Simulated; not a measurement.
# UCCSD/STO-3G run of PO (Phosphorus monoxide)

Aim: the vertical ionisation energy of PO (Phosphorus monoxide) at UCCSD/STO-3G, from 2 runs. 

The results are computed with an electronic-structure code.

36 further runs of the same task are left out: 5 that didn't finish, 31 set aside as unsound or not needed.

**Experimental background.**

Q: How long is the bond?
A: Ultraviolet spectroscopy gives an equilibrium length $r_e = 1.4759$ Å [6]. An older compiled distance is $147.4$ pm [5]. Another old value, $1.449$ Å [4], is too short: it disagrees with the rotational constant below, whereas $1.4759$ Å fits it.

Q: What is the rotational constant?
A: For $^{31}\mathrm{P}^{16}\mathrm{O}$ in its $X\,^2\Pi$ ground state, the compiled $B_e$ is $0.7337$ cm$^{-1}$ [1].

Q: How far is the ground state split?
A: The two components of $X\,^2\Pi$ lie $223.8$ cm$^{-1}$ apart, an old value read from the heads of electronic bands [8].

Q: How strongly does PO bind an electron?
A: Compiled electron affinities of the neutral radical are $1.092$ eV [3] and $1.11$ eV [2], the latter being the older value. Spin-orbit coupling lowers neutral PO by half the doublet splitting, so a calculation without it overestimates the affinity by roughly $0.01$ eV on this account.

Q: How strong is the bond?
A: The compiled bond energy is $141$ kcal/mol [7]. Zero-point vibration takes up roughly $2$ kcal/mol of the well depth, so a static calculation should give a larger figure than a dissociation energy counted from the lowest vibrational level.

Sources

[1] a printed reference work, on spectroscopic constants of diatomic molecules
[2] a printed reference work, on molecular dipole moments, polarizabilities and electron affinities
[3] a printed reference work, on electron affinities of atoms and small molecules
[4] a printed reference work, on dissociation energies and lengths of chemical bonds
[5] a printed reference work, on bond energies and lengths of gaseous monoxides
[6] a printed reference work, on gas-phase molecular structures of inorganic molecules
[7] a printed reference work, on lone pairs, electronegativity and diatomic bond energies
[8] a printed reference work, on spectroscopic constants of diatomic molecules

This is context; the session makes no direct comparison.

## 1. The structure to begin with

PO has 2 atoms, charge 0, and is taken as a doublet. SMILES: `O=[P]`. Geometry: relaxed at PBE0-D4/def2-TZVP.

Bond lengths: O1–P2 1.474 Å.

## 2. The energy at UCCSD/STO-3G

The input, job.yaml:

```yaml
crystal:
  periodic: [false, false, false]
  atoms:
    - symbol: O
      position_ang: [0.000000, -0.000000, -0.009450]
    - symbol: P
      position_ang: [-0.000000, 0.000000, 1.464540]
basis:
  gaussian:
    orbitals: STO-3G
magnetization:
  spin_polarized: true
  initial_magnetization: 1
correlation:
  method: ccsd
  frozen_orbitals: {O: 1, P: 5}
accuracy: high
scf:
  omitted_lower_state_checks: [cluster_reference, increment]
```

On the command line:

```bash
dft run job.yaml --threads 1 --pin off --max-ram 3480MiB --events-out events.jsonl --progress --plain --runs-dir runs
```

The log of the run, shortened:

```text
Warning: RAYON_NUM_THREADS=1 ignored (pool sized by the plan → 1); use --threads N
Functional definition: HF
  name "HF"
[...]
224 factors; integrals over basis functions are off by at most 1.2e-8 eV
[...]
mean field -11175.64303633 eV, -410.6973064623 hartree, gradient 7.7e-8 eV, S^2 1.306091; 8 other end points of the search recorded, 0 dependent functions left out
6 core orbitals not correlated: weight in the atoms' cores, before any rotation towards them, 1.000 or more for the frozen orbitals, at most 0.000 for the correlated occupied ones
reference -11175.64303633 eV, -410.6973064623 hartree; 6, 5 occupied and 2, 3 virtual orbitals, 224 factors
second order -1.36847665 eV of doubles, -0.00000000 eV of singles
cycle   1  -1.59322476 eV  change   -2.2e-1 eV  update   9.9e-2
[...]
cycle  30  -2.83037661 eV  change  -3.9e-10 eV  update  1.8e-10
Total energy: -11178.47341294 eV, -410.8013208842 hartree
Checks for a lower state left out: cluster_reference, increment
```

It took 0.48 s on 1 thread of Intel Xeon Platinum 8488C (Sapphire Rapids), shared host.

## 3. The singlet cation at the same level

The input, molecule.yaml:

```yaml
crystal:
  periodic: [false, false, false]
  atoms:
    - {symbol: O, position_ang: [0.000000, -0.000000, -0.009450]}
    - {symbol: P, position_ang: [-0.000000, 0.000000, 1.464540]}
basis:
  gaussian:
    orbitals: STO-3G
total_charge: 1
correlation:
  method: ccsd
  frozen_orbitals: {O: 1, P: 5}
accuracy: high
scf:
  omitted_lower_state_checks: [cluster_reference, increment]
```

On the command line:

```bash
dft run molecule.yaml --threads 1 --pin off --max-ram 3480MiB --events-out events.jsonl --progress --plain --runs-dir runs
```

The log of the run, shortened:

```text
Warning: RAYON_NUM_THREADS=1 ignored (pool sized by the plan → 1); use --threads N
[... 2 set-up lines as earlier in the session ...]
[...]
224 factors; integrals over basis functions are off by at most 1.2e-8 eV
[...]
mean field -11170.16061801 eV, -410.4958313051 hartree, gradient 6.9e-8 eV, S^2 0.000000; 0 other end points of the search recorded, 0 dependent functions left out; unrestricted orbitals would lower it
6 core orbitals not correlated: weight in the atoms' cores, before any rotation towards them, 1.000 or more for the frozen orbitals, at most 0.000 for the correlated occupied ones
reference -11170.16061801 eV, -410.4958313051 hartree; 5, 5 occupied and 3, 3 virtual orbitals, 224 factors
second order -5.10746587 eV of doubles, -0.00000000 eV of singles
cycle   1  -3.69489550 eV  change     1.4e0 eV  update   2.2e-1
[...]
cycle  18  -4.46512725 eV  change   4.6e-11 eV  update  5.2e-10
Total energy: -11174.62574526 eV, -410.6599217050 hartree
Checks for a lower state left out: cluster_reference, increment
```

It took 0.14 s on 1 thread of Intel Xeon Platinum 8488C (Sapphire Rapids), shared host.

## 4. What came out

Level: UCCSD/STO-3G, 6 core orbitals frozen.

| quantity | value |
| --- | --- |
| doublet PO: total energy | -410.80132 Eh |
| doublet PO: correlation energy (6 core orbitals frozen) | -104.0 mEh |
| doublet PO: ⟨S²⟩ of the reference determinant | 1.306 |
| doublet PO: T1 diagnostic | 0.105 |
| singlet cation: total energy | -410.65992 Eh |
| singlet cation: correlation energy (6 core orbitals frozen) | -164.1 mEh |
| singlet cation: T1 diagnostic | 0.036 |
| vertical ionisation energy (to the singlet cation) | 3.848 eV |

In words: The vertical ionisation energy comes to 3.85 eV (371 kJ/mol). Only the singlet of the ionised species was computed; a triplet could lie lower. In a minimal basis such a difference can be off by several eV, whatever the method. ⟨S²⟩ (doublet PO) is 1.31 where a pure doublet has 0.75: the reference is spin-contaminated. The T1 diagnostic (doublet PO) of 0.105 is above the customary mark for such species, so a single reference may not serve. The T1 diagnostic (singlet cation) of 0.036 is above the customary mark for such species, so a single reference may not serve.
